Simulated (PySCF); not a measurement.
# UM06-L/cc-pVTZ run of PH (SMILES [PH])

Aim: the energy change on altering one bond length of PH at UM06-L/cc-pVTZ, from 2 runs. 

The calculation is run with PySCF 2.14.0.

6 further runs of the same task are left out: 6 set aside as unsound or not needed. Runs told in other sessions of the task aren't counted.

**Experimental background.**

The values here are for the free PH radical in the gas phase and its deuterated form PD, all taken from reference works. For the X ³Σ⁻ ground state, an equilibrium P–H bond length of 1.422 Å is tabulated [2]. Rotational analysis of the emission bands of ³¹P²H gives r₀ = 1.429 Å in the same state and 1.461 Å in the excited A ³Π state [3], so the bond lengthens by 0.032 Å on excitation. The r₀ values are effective lengths for the lowest vibrational level and include zero-point motion, which makes them longer than the equilibrium length by roughly 0.01 Å.

The rotational constants B₀, from the electronic emission spectrum, are 8.412 cm⁻¹ (X ³Σ⁻) and 8.025 cm⁻¹ (A ³Π) for ³¹P¹H, and 4.363 and 4.175 cm⁻¹ for the same two states of ³¹P²H [3]. Deuteration nearly halves B₀ because it almost doubles the reduced mass, while the drop from X to A in both isotopologues reflects the longer bond of the excited state. These constants also refer to the lowest vibrational level, and so lie slightly below the equilibrium constants.

The harmonic frequency ωₑ of the ground state is tabulated as 2380 cm⁻¹ [2], but this is an old value, and later measurements give about 2365 cm⁻¹. The electron affinity of the neutral radical is 1.03 eV [1].

Sources

[1] a printed reference work, on molecular dipole moments, polarizabilities and electron affinities
[2] a printed reference work, on ab initio calculations of small molecule properties
[3] a printed reference work, on spectroscopic constants of diatomic molecules

The runs below aren't set against these values.

### 1 The system as given

PH has 2 atoms, charge 0, and is taken as a triplet. As SMILES, `[PH]`. The coordinates come from a GFN2-xTB relaxation.

Bond lengths: P1–H2 1.399 Å.

### 2 The energy at UM06-L/cc-pVTZ

Contents of job.py:

```python
from pyscf import gto, dft

molecule = gto.Mole()
molecule.atom = [
    ('P', (0.000000, 0.000000, 0.000000)),
    ('H', (0.000000, 0.000000, 1.399070)),
]
molecule.max_memory = 1860
molecule.spin = 2
molecule.verbose = 3
molecule.basis = 'cc-pvtz'
molecule.build()

mf = dft.UKS(molecule, xc='m06-l')
mf.grids.level = 5
mf.conv_tol = 1e-10
mf.kernel()
if not mf.converged:
    mf = mf.newton().run(mf.mo_coeff, mf.mo_occ)

etot = mf.e_tot
print('E(%s) = %.9f' % ('M06-L', etot))
```

Command:

```console
OMP_NUM_THREADS=1 python job.py
```

The log of the run:

```text
WARN: HOMO -0.20637931990272 >= LUMO -0.206379319902722

converged SCF energy = -341.88132820687  <S^2> = 2.0095584  2S+1 = 3.0063655
E(M06-L) = -341.881328207
```

Run time: 6.6 s. Hardware: 1 thread of Arm Neoverse V1, shared host; peak memory 0.28 GiB.

### 3 The distorted shape, same level

Contents of run.py:

```python
from pyscf import gto, dft

molecule = gto.M(
    atom='''
P    0.000000   0.000000  -0.209830
H    0.000000   0.000000   1.399070
''',
    basis='cc-pvtz',
    charge=0,
    max_memory=1860,
    spin=2,
    verbose=3,
)

mf = dft.UKS(molecule)
mf.xc = 'm06-l'
mf.grids.level = 5
mf.conv_tol = 1e-10
mf.kernel()
if not mf.converged:
    mf = mf.newton().run(mf.mo_coeff, mf.mo_occ)

e_tot = mf.e_tot
print('Final energy', e_tot)
```

Command:

```console
OMP_NUM_THREADS=1 python run.py
```

The log of the run:

```text
WARN: HOMO -0.201819362303106 >= LUMO -0.201819362303108

converged SCF energy = -341.872213005975  <S^2> = 2.0126312  2S+1 = 3.008409
Final energy -341.87221300597514
```

Run time: 7.2 s. Hardware: 1 thread of Arm Neoverse V1, shared host; peak memory 0.28 GiB.

### 4 Summary of results

At UM06-L/cc-pVTZ:

| quantity | value |
| --- | --- |
| first shape: total energy | -341.88133 Eh |
| first shape: dipole moment | 0.53 D |
| first shape: HOMO energy (highest over α and β) | -6.29 eV |
| first shape: LUMO energy (lowest over α and β) | -3.84 eV |
| first shape: ⟨S²⟩ | 2.010 |
| distorted shape: total energy | -341.87221 Eh |
| distorted shape: dipole moment | 0.26 D |
| distorted shape: HOMO energy (highest over α and β) | -6.32 eV |
| distorted shape: LUMO energy (lowest over α and β) | -3.86 eV |
| distorted shape: ⟨S²⟩ | 2.013 |
| energy change with the P1–H2 bond stretched from 1.399 to 1.609 Å | 0.248 eV |

**Reading.** With the P1–H2 bond stretched from 1.399 to 1.609 Å the energy rises by 0.25 eV (5.7 kcal/mol). The first shape isn't relaxed at this level, so the change isn't measured from a minimum.
